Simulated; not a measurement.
# AsO: the cost of one run

Method: the levels named in each step.

## 1. Starting point

Bond lengths: O1–As2 1.581 Å.

Structure file:

```xyz
2

O     0.0000    0.0000    0.0000
As    0.0000    0.0000    1.5810
```

## 2. A rough first relaxation, PBE-D4/def2-SVP

This run stands in another session on the same molecule. It ended at:

```xyz
2

O     0.0000    0.0000   -0.0338
As    0.0000    0.0000    1.6148
```

## 3. Relaxation, PBE0-D4/def2-TZVPP

This run stands in another session on the same molecule. It ended at:

```xyz
2

O     0.0000    0.0000   -0.0171
As    0.0000    0.0000    1.5981
```

## 4. Relaxation, CCSD(T)/cc-pV(T+d)Z

input.yaml

```yaml
crystal:
  periodic: [false, false, false]
  atoms:
    - { symbol: O, position_ang: [0.0, 0.0, -0.01706114] }
    - { symbol: As, position_ang: [0.0, 0.0, 1.59805114] }
magnetization:
  spin_polarized: true
  initial_magnetization: 1
basis:
  gaussian: { orbitals: "cc-pV(T+d)Z.json" }
correlation:
  method: ccsd_t
scf:
  omitted_lower_state_checks: [cluster_reference]
relax:
  f_tol: 0.002
  max_steps: 40
```

Command:

```
> dft run input.yaml --threads 4 --pin off --max-ram 10240MiB --backend cpu --events-out ev --progress --plain --runs-dir out
```

Q: Estimate wall time and peak memory on 4 threads of Intel Xeon at 2.70GHz, shared host.

About 84 s, with a peak of 0.52 GiB.
